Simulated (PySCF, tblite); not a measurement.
# P₂: changes of charge, part 3 of 4

tblite 0.8.0 and PySCF 2.14.0. Atoms count from 0. The steps go on from the part before.

### Step 25. Single point (P₂+ (doublet), P#[P+]): wavefunction

Geometry: PBE0-D3(BJ)/ma-def2-SVP.

The job: settings as JSON, then the geometry in Å.

```
{"job": {"kind": "sp", "xc": "CCSD(T)", "basis": "aug-cc-pVTZ", "grid": 2}, "charge": 1, "multiplicity": 2}
P     -0.834712    -0.366819     0.342562
P      0.845730     0.371891    -0.399157
```

Method: wavefunction single point, frozen core, gas phase.

The program printed:

```text
final grid: 23856 points
cycle   1  E = -681.1499240572  dE = -2.956e-02  |g| = 5.568e-02  |ddm| = 5.111e-01
cycle   2  E = -681.1516135554  dE = -1.689e-03  |g| = 1.389e-02  |ddm| = 1.132e-01
cycle   3  E = -681.1517769028  dE = -1.633e-04  |g| = 5.228e-03  |ddm| = 2.727e-02
cycle   4  E = -681.1518195234  dE = -4.262e-05  |g| = 1.039e-03  |ddm| = 1.689e-02
cycle   5  E = -681.1518216259  dE = -2.102e-06  |g| = 3.068e-04  |ddm| = 4.297e-03
cycle   6  E = -681.1518218385  dE = -2.126e-07  |g| = 7.118e-05  |ddm| = 1.478e-03
cycle   7  E = -681.1518218500  dE = -1.153e-08  |g| = 1.676e-05  |ddm| = 3.688e-04
cycle   8  E = -681.1518218506  dE = -5.386e-10  |g| = 4.607e-06  |ddm| = 6.983e-05
converged SCF energy = -681.1518218506
E(HF, exact integrals) = -681.1518949772
E(MP2) = -681.3838769270
E(CCSD) = -681.4117460378
E(CCSD(T)) = -681.4290270613
T1 diagnostic = 0.0248
```

It took 45 s on 1 thread of Arm Neoverse V1, shared host; peak memory 3.2 GiB.

### Step 26. Single point (P2− (doublet)): wavefunction

Geometry: PBE0-D3(BJ)/ma-def2-SVP, that of another charge or spin state.

The job: settings as JSON, then the geometry in Å.

```
{"job": {"kind": "sp", "xc": "CCSD(T)", "basis": "aug-cc-pVTZ", "grid": 2}, "charge": -1, "multiplicity": 2}
P     -0.812322    -0.307896     0.355674
P      0.817823     0.310431    -0.383972
```

With the program's defaults for keys left out, this is: wavefunction single point, frozen core, gas phase.

The program printed:

```text
final grid: 23856 points
cycle   1  E = -681.4935367075  dE = -1.745e-02  |g| = 5.433e-02  |ddm| = 3.926e-01
cycle   2  E = -681.4972504269  dE = -3.714e-03  |g| = 2.794e-02  |ddm| = 3.142e-01
cycle   3  E = -681.4983465790  dE = -1.096e-03  |g| = 1.465e-02  |ddm| = 1.216e-01
cycle   4  E = -681.4992240878  dE = -8.775e-04  |g| = 2.437e-03  |ddm| = 2.580e-01
cycle   5  E = -681.4992444561  dE = -2.037e-05  |g| = 1.088e-03  |ddm| = 2.692e-02
cycle   6  E = -681.4992484919  dE = -4.036e-06  |g| = 4.285e-04  |ddm| = 1.099e-02
cycle   7  E = -681.4992491544  dE = -6.625e-07  |g| = 1.119e-04  |ddm| = 3.868e-03
cycle   8  E = -681.4992491806  dE = -2.614e-08  |g| = 3.456e-05  |ddm| = 9.030e-04
cycle   9  E = -681.4992491833  dE = -2.759e-09  |g| = 1.046e-05  |ddm| = 1.683e-04
converged SCF energy = -681.4992491833
E(HF, exact integrals) = -681.4992106401
E(MP2) = -681.7849653227
E(CCSD) = -681.8052356960
E(CCSD(T)) = -681.8266656603
T1 diagnostic = 0.0270
```

Wall time 60 s (1 thread of Arm Neoverse V1, shared host); peak memory 3.2 GiB.

### Step 27. Single point (P2): wavefunction

Geometry: PBE0-D3(BJ)/ma-def2-SVP, that of another charge or spin state.

The job: settings as JSON, then the geometry in Å.

```
{"job": {"kind": "sp", "xc": "CCSD(T)", "basis": "aug-cc-pVTZ", "grid": 2}, "charge": 0, "multiplicity": 1}
P     -0.506131    -0.824981     0.160799
P      0.517146     0.830052    -0.217395
```

Level: wavefunction single point, frozen core, gas phase.

The program printed:

```text
final grid: 23856 points
cycle   1  E = -681.4716775226  dE = -1.084e-01  |g| = 1.307e-01  |ddm| = 2.208e+00
cycle   2  E = -681.4795538806  dE = -7.876e-03  |g| = 4.369e-02  |ddm| = 3.404e-01
cycle   3  E = -681.4804006946  dE = -8.468e-04  |g| = 1.404e-02  |ddm| = 1.103e-01
cycle   4  E = -681.4805283047  dE = -1.276e-04  |g| = 2.132e-03  |ddm| = 3.922e-02
cycle   5  E = -681.4805318254  dE = -3.521e-06  |g| = 4.219e-04  |ddm| = 7.883e-03
cycle   6  E = -681.4805319384  dE = -1.130e-07  |g| = 1.119e-04  |ddm| = 8.832e-04
cycle   7  E = -681.4805319532  dE = -1.480e-08  |g| = 1.842e-05  |ddm| = 3.652e-04
cycle   8  E = -681.4805319536  dE = -3.735e-10  |g| = 2.197e-06  |ddm| = 6.215e-05
converged SCF energy = -681.4805319536
E(HF, exact integrals) = -681.4805621647
E(MP2) = -681.7735077174
E(CCSD) = -681.7858562720
E(CCSD(T)) = -681.8101070674
T1 diagnostic = 0.0192
```

Wall time 12 s (1 thread of Arm Neoverse V1, shared host); peak memory 0.69 GiB.

### Step 28. Single point (P₂− (doublet), [P]=[P-]): wavefunction

Geometry: PBE0-D3(BJ)/ma-def2-SVP.

The job: settings as JSON, then the geometry in Å.

```
{"job": {"kind": "sp", "xc": "CCSD(T)", "basis": "aug-cc-pVTZ", "grid": 2}, "charge": -1, "multiplicity": 2}
P     -0.506131    -0.824981     0.160799
P      0.517146     0.830052    -0.217395
```

Method: wavefunction single point, frozen core, gas phase.

The program printed:

```text
final grid: 23856 points
cycle   1  E = -681.4952547873  dE = -1.897e-02  |g| = 5.596e-02  |ddm| = 4.075e-01
cycle   2  E = -681.4990314870  dE = -3.777e-03  |g| = 2.782e-02  |ddm| = 2.531e-01
cycle   3  E = -681.5000857752  dE = -1.054e-03  |g| = 1.431e-02  |ddm| = 9.636e-02
cycle   4  E = -681.5008421836  dE = -7.564e-04  |g| = 2.419e-03  |ddm| = 1.914e-01
cycle   5  E = -681.5008607605  dE = -1.858e-05  |g| = 1.062e-03  |ddm| = 2.082e-02
cycle   6  E = -681.5008645324  dE = -3.772e-06  |g| = 4.161e-04  |ddm| = 8.358e-03
cycle   7  E = -681.5008651695  dE = -6.370e-07  |g| = 1.043e-04  |ddm| = 3.343e-03
cycle   8  E = -681.5008651942  dE = -2.469e-08  |g| = 3.266e-05  |ddm| = 6.327e-04
cycle   9  E = -681.5008651968  dE = -2.606e-09  |g| = 9.682e-06  |ddm| = 1.484e-04
converged SCF energy = -681.5008651968
E(HF, exact integrals) = -681.5007960996
E(MP2) = -681.7906310013
E(CCSD) = -681.8099265588
E(CCSD(T)) = -681.8325750176
T1 diagnostic = 0.0295
```

Run time: 60 s. Hardware: 1 thread of Arm Neoverse V1, shared host; peak memory 3.2 GiB.

### Step 29. Changes of charge: CCSD(T)/aug-cc-pVTZ

This step combines the energies above: geometries from PBE0-D3(BJ)/ma-def2-SVP, zero-point and thermal terms from PBE0-D3(BJ)/ma-def2-SVP.

The job: settings as JSON, then the geometry in Å.

```
{"job": {"kind": "rx", "dirs": [1, -1], "geom": {"xc": "PBE0", "basis": "ma-def2-SVP", "d3": "d3bj", "grid": 1}, "hess": 1, "level": {"xc": "CCSD(T)", "basis": "aug-cc-pVTZ"}}, "charge": 0, "multiplicity": 1}
P     -0.812322    -0.307896     0.355674
P      0.817823     0.310431    -0.383972
```

Output (the driver's rows laid out field by field):

```text
ionisation and electron attachment, CCSD(T)/aug-cc-pVTZ // PBE0-D3(BJ)/ma-def2-SVP

row 1
  change                  oxidation
  charge                  1
  multiplicity            2
  vertical_ev             10.5899
  vertical_s2             0.759
  formula                 P2
  smiles                  P#[P+]
  kept                    yes
  pieces                  1
  point_group             Dinfh
  adiabatic_electronic_ev 10.4272
  adiabatic_ev            10.4206
  free_energy_ev          10.4002
  s2                      0.759
  bonds_moved             0 1 1.894 1.98
  spin_on                 1 P 0.5; 0 P 0.5
  charge_moved            0 P 0.5; 1 P 0.5
  vertical_back_ev        10.3742
  relaxation_parent_ev    0.053
  relaxation_ion_ev       0.1627
  reorganisation_ev       0.2157

row 2
  change                  reduction
  charge                  -1
  multiplicity            2
  vertical_ev             0.3931
  vertical_s2             0.781
  formula                 P2
  smiles                  [P]=[P-]
  kept                    yes
  pieces                  1
  point_group             Dinfh
  adiabatic_electronic_ev 0.5539
  adiabatic_ev            0.5621
  free_energy_ev          0.5827
  s2                      0.784
  bonds_moved             0 1 1.894 1.982
  spin_on                 1 P 0.5; 0 P 0.5
  charge_moved            0 P -0.5; 1 P -0.5
  vertical_back_ev        0.6114
  relaxation_parent_ev    0.0575
  relaxation_ion_ev       0.1608
  reorganisation_ev       0.2183
```

Run time: 4.1 min. Hardware: 1 thread of Arm Neoverse V1, shared host; peak memory 3.2 GiB.

Energy taken up on oxidation, or given off on reduction (eV; adiabatic with zero-point energy):

| change | product | vertical | adiabatic | free energy | reorganisation | ⟨S²⟩ |
| --- | --- | --- | --- | --- | --- | --- |
| oxidation (multiplicity 2) | P#[P+] | 10.59 | 10.42 | 10.40 | 0.22 | 0.76 |
| reduction (multiplicity 2) | [P]=[P-] | 0.39 | 0.56 | 0.58 | 0.22 | 0.78 |

On oxidation to multiplicity 2 charge changes most on P0 (+0.50 e), P1 (+0.50 e); the spin sits on P1 (0.50), P0 (0.50); the bond P0–P1 goes from 1.894 to 1.980 Å.

On reduction to multiplicity 2 charge changes most on P0 (-0.50 e), P1 (-0.50 e); the spin sits on P1 (0.50), P0 (0.50); the bond P0–P1 goes from 1.894 to 1.982 Å.

### Step 30. Single point (P₂): wavefunction

Geometry: PBE0-D3(BJ)/ma-def2-SVP.

The job: settings as JSON, then the geometry in Å.

```
{"job": {"kind": "sp", "xc": "MP2", "basis": "aug-cc-pVTZ", "grid": 2}, "charge": 0, "multiplicity": 1}
P     -0.812322    -0.307896     0.355674
P      0.817823     0.310431    -0.383972
```

With the program's defaults for keys left out, this is: wavefunction single point, frozen core, gas phase.

The program printed:

```text
final grid: 23856 points
cycle   1  E = -681.4823278161  dE =  1.044e-02  |g| = 1.293e-01  |ddm| = 2.260e+00
cycle   2  E = -681.4898597904  dE = -7.532e-03  |g| = 4.232e-02  |ddm| = 3.377e-01
cycle   3  E = -681.4906556449  dE = -7.959e-04  |g| = 1.338e-02  |ddm| = 1.096e-01
cycle   4  E = -681.4907591493  dE = -1.035e-04  |g| = 2.077e-03  |ddm| = 3.329e-02
cycle   5  E = -681.4907625008  dE = -3.352e-06  |g| = 4.001e-04  |ddm| = 7.418e-03
cycle   6  E = -681.4907626089  dE = -1.081e-07  |g| = 1.102e-04  |ddm| = 8.695e-04
cycle   7  E = -681.4907626228  dE = -1.392e-08  |g| = 1.686e-05  |ddm| = 3.577e-04
cycle   8  E = -681.4907626231  dE = -3.081e-10  |g| = 2.234e-06  |ddm| = 5.792e-05
converged SCF energy = -681.4907626231
E(HF, exact integrals) = -681.4907960351
E(MP2) = -681.7743680927
```

It took 1.6 s on 1 thread of Arm Neoverse V1, shared host.

### Step 31. Single point (P2+ (doublet)): wavefunction

Geometry: PBE0-D3(BJ)/ma-def2-SVP, that of another charge or spin state.

The job: settings as JSON, then the geometry in Å.

```
{"job": {"kind": "sp", "xc": "MP2", "basis": "aug-cc-pVTZ", "grid": 2}, "charge": 1, "multiplicity": 2}
P     -0.812322    -0.307896     0.355674
P      0.817823     0.310431    -0.383972
```

With the program's defaults for keys left out, this is: wavefunction single point, frozen core, gas phase.

The program printed:

```text
final grid: 23856 points
cycle   1  E = -681.1501789219  dE = -3.119e-02  |g| = 5.831e-02  |ddm| = 5.194e-01
cycle   2  E = -681.1519619610  dE = -1.783e-03  |g| = 1.438e-02  |ddm| = 1.196e-01
cycle   3  E = -681.1521294703  dE = -1.675e-04  |g| = 5.286e-03  |ddm| = 2.988e-02
cycle   4  E = -681.1521716231  dE = -4.215e-05  |g| = 1.011e-03  |ddm| = 1.682e-02
cycle   5  E = -681.1521735413  dE = -1.918e-06  |g| = 3.082e-04  |ddm| = 4.006e-03
cycle   6  E = -681.1521737496  dE = -2.083e-07  |g| = 8.856e-05  |ddm| = 1.367e-03
cycle   7  E = -681.1521737676  dE = -1.797e-08  |g| = 2.023e-05  |ddm| = 4.559e-04
cycle   8  E = -681.1521737684  dE = -8.042e-10  |g| = 4.733e-06  |ddm| = 9.256e-05
converged SCF energy = -681.1521737684
E(HF, exact integrals) = -681.1522416506
E(MP2) = -681.3778780221
```

Run time: 2.6 s. Hardware: 1 thread of Arm Neoverse V1, shared host.

### Step 32. Single point (P₂): wavefunction

Geometry: PBE0-D3(BJ)/ma-def2-SVP, that of another charge or spin state.

The job: settings as JSON, then the geometry in Å.

```
{"job": {"kind": "sp", "xc": "MP2", "basis": "aug-cc-pVTZ", "grid": 2}, "charge": 0, "multiplicity": 1}
P     -0.834712    -0.366819     0.342562
P      0.845730     0.371891    -0.399157
```

Level: wavefunction single point, frozen core, gas phase.

The program printed:

```text
final grid: 23856 points
cycle   1  E = -681.4720844055  dE = -1.056e-01  |g| = 1.306e-01  |ddm| = 2.209e+00
cycle   2  E = -681.4799519088  dE = -7.868e-03  |g| = 4.366e-02  |ddm| = 3.404e-01
cycle   3  E = -681.4807974359  dE = -8.455e-04  |g| = 1.402e-02  |ddm| = 1.103e-01
cycle   4  E = -681.4809244347  dE = -1.270e-04  |g| = 2.130e-03  |ddm| = 3.908e-02
cycle   5  E = -681.4809279493  dE = -3.515e-06  |g| = 4.213e-04  |ddm| = 7.869e-03
cycle   6  E = -681.4809280622  dE = -1.128e-07  |g| = 1.118e-04  |ddm| = 8.826e-04
cycle   7  E = -681.4809280770  dE = -1.477e-08  |g| = 1.837e-05  |ddm| = 3.651e-04
cycle   8  E = -681.4809280773  dE = -3.740e-10  |g| = 2.198e-06  |ddm| = 6.201e-05
converged SCF energy = -681.4809280773
E(HF, exact integrals) = -681.4809583764
E(MP2) = -681.7736310098
```

Run time: 1.7 s. Hardware: 1 thread of Arm Neoverse V1, shared host.

### Step 33. Single point (P2+ (doublet), P#[P+]): wavefunction

Geometry: PBE0-D3(BJ)/ma-def2-SVP.

The job: settings as JSON, then the geometry in Å.

```
{"job": {"kind": "sp", "xc": "MP2", "basis": "aug-cc-pVTZ", "grid": 2}, "charge": 1, "multiplicity": 2}
P     -0.834712    -0.366819     0.342562
P      0.845730     0.371891    -0.399157
```

Method: wavefunction single point, frozen core, gas phase.

The program printed:

```text
final grid: 23856 points
cycle   1  E = -681.1499240572  dE = -2.956e-02  |g| = 5.568e-02  |ddm| = 5.111e-01
cycle   2  E = -681.1516135554  dE = -1.689e-03  |g| = 1.389e-02  |ddm| = 1.132e-01
cycle   3  E = -681.1517769028  dE = -1.633e-04  |g| = 5.228e-03  |ddm| = 2.727e-02
cycle   4  E = -681.1518195234  dE = -4.262e-05  |g| = 1.039e-03  |ddm| = 1.689e-02
cycle   5  E = -681.1518216259  dE = -2.102e-06  |g| = 3.068e-04  |ddm| = 4.297e-03
cycle   6  E = -681.1518218385  dE = -2.126e-07  |g| = 7.118e-05  |ddm| = 1.478e-03
cycle   7  E = -681.1518218500  dE = -1.153e-08  |g| = 1.676e-05  |ddm| = 3.688e-04
cycle   8  E = -681.1518218506  dE = -5.386e-10  |g| = 4.607e-06  |ddm| = 6.983e-05
converged SCF energy = -681.1518218506
E(HF, exact integrals) = -681.1518949772
E(MP2) = -681.3838769136
```

It took 2.6 s on 1 thread of Arm Neoverse V1, shared host.

### Step 34. Single point (P2− (doublet)): wavefunction

Geometry: PBE0-D3(BJ)/ma-def2-SVP, that of another charge or spin state.

The job: settings as JSON, then the geometry in Å.

```
{"job": {"kind": "sp", "xc": "MP2", "basis": "aug-cc-pVTZ", "grid": 2}, "charge": -1, "multiplicity": 2}
P     -0.812322    -0.307896     0.355674
P      0.817823     0.310431    -0.383972
```

With the program's defaults for keys left out, this is: wavefunction single point, frozen core, gas phase.

The program printed:

```text
final grid: 23856 points
cycle   1  E = -681.4935367075  dE = -1.745e-02  |g| = 5.433e-02  |ddm| = 3.926e-01
cycle   2  E = -681.4972504269  dE = -3.714e-03  |g| = 2.794e-02  |ddm| = 3.142e-01
cycle   3  E = -681.4983465790  dE = -1.096e-03  |g| = 1.465e-02  |ddm| = 1.216e-01
cycle   4  E = -681.4992240878  dE = -8.775e-04  |g| = 2.437e-03  |ddm| = 2.580e-01
cycle   5  E = -681.4992444561  dE = -2.037e-05  |g| = 1.088e-03  |ddm| = 2.692e-02
cycle   6  E = -681.4992484919  dE = -4.036e-06  |g| = 4.285e-04  |ddm| = 1.099e-02
cycle   7  E = -681.4992491544  dE = -6.625e-07  |g| = 1.119e-04  |ddm| = 3.868e-03
cycle   8  E = -681.4992491806  dE = -2.614e-08  |g| = 3.456e-05  |ddm| = 9.030e-04
cycle   9  E = -681.4992491833  dE = -2.759e-09  |g| = 1.046e-05  |ddm| = 1.683e-04
converged SCF energy = -681.4992491833
E(HF, exact integrals) = -681.4992106401
E(MP2) = -681.7849653360
```

It took 2.8 s on 1 thread of Arm Neoverse V1, shared host.

### Step 35. Single point (P₂): wavefunction

Geometry: PBE0-D3(BJ)/ma-def2-SVP, that of another charge or spin state.

The job: settings as JSON, then the geometry in Å.

```
{"job": {"kind": "sp", "xc": "MP2", "basis": "aug-cc-pVTZ", "grid": 2}, "charge": 0, "multiplicity": 1}
P     -0.506131    -0.824981     0.160799
P      0.517146     0.830052    -0.217395
```

With the program's defaults for keys left out, this is: wavefunction single point, frozen core, gas phase.

The program printed:

```text
final grid: 23856 points
cycle   1  E = -681.4716775226  dE = -1.084e-01  |g| = 1.307e-01  |ddm| = 2.208e+00
cycle   2  E = -681.4795538806  dE = -7.876e-03  |g| = 4.369e-02  |ddm| = 3.404e-01
cycle   3  E = -681.4804006946  dE = -8.468e-04  |g| = 1.404e-02  |ddm| = 1.103e-01
cycle   4  E = -681.4805283047  dE = -1.276e-04  |g| = 2.132e-03  |ddm| = 3.922e-02
cycle   5  E = -681.4805318254  dE = -3.521e-06  |g| = 4.219e-04  |ddm| = 7.883e-03
cycle   6  E = -681.4805319384  dE = -1.130e-07  |g| = 1.119e-04  |ddm| = 8.832e-04
cycle   7  E = -681.4805319532  dE = -1.480e-08  |g| = 1.842e-05  |ddm| = 3.652e-04
cycle   8  E = -681.4805319536  dE = -3.735e-10  |g| = 2.197e-06  |ddm| = 6.215e-05
converged SCF energy = -681.4805319536
E(HF, exact integrals) = -681.4805621647
E(MP2) = -681.7735077204
```

Run time: 1.7 s. Hardware: 1 thread of Arm Neoverse V1, shared host.

### Step 36. Single point (P2− (doublet), [P]=[P-]): wavefunction

Geometry: PBE0-D3(BJ)/ma-def2-SVP.

The job: settings as JSON, then the geometry in Å.

```
{"job": {"kind": "sp", "xc": "MP2", "basis": "aug-cc-pVTZ", "grid": 2}, "charge": -1, "multiplicity": 2}
P     -0.506131    -0.824981     0.160799
P      0.517146     0.830052    -0.217395
```

Level: wavefunction single point, frozen core, gas phase.

The program printed:

```text
final grid: 23856 points
cycle   1  E = -681.4952547873  dE = -1.897e-02  |g| = 5.596e-02  |ddm| = 4.075e-01
cycle   2  E = -681.4990314870  dE = -3.777e-03  |g| = 2.782e-02  |ddm| = 2.531e-01
cycle   3  E = -681.5000857752  dE = -1.054e-03  |g| = 1.431e-02  |ddm| = 9.636e-02
cycle   4  E = -681.5008421836  dE = -7.564e-04  |g| = 2.419e-03  |ddm| = 1.914e-01
cycle   5  E = -681.5008607605  dE = -1.858e-05  |g| = 1.062e-03  |ddm| = 2.082e-02
cycle   6  E = -681.5008645324  dE = -3.772e-06  |g| = 4.161e-04  |ddm| = 8.358e-03
cycle   7  E = -681.5008651695  dE = -6.370e-07  |g| = 1.043e-04  |ddm| = 3.343e-03
cycle   8  E = -681.5008651942  dE = -2.469e-08  |g| = 3.266e-05  |ddm| = 6.327e-04
cycle   9  E = -681.5008651968  dE = -2.606e-09  |g| = 9.682e-06  |ddm| = 1.484e-04
converged SCF energy = -681.5008651968
E(HF, exact integrals) = -681.5007960996
E(MP2) = -681.7906310200
```

Wall time 2.8 s (1 thread of Arm Neoverse V1, shared host).

(Continued in part 4 of 4.)
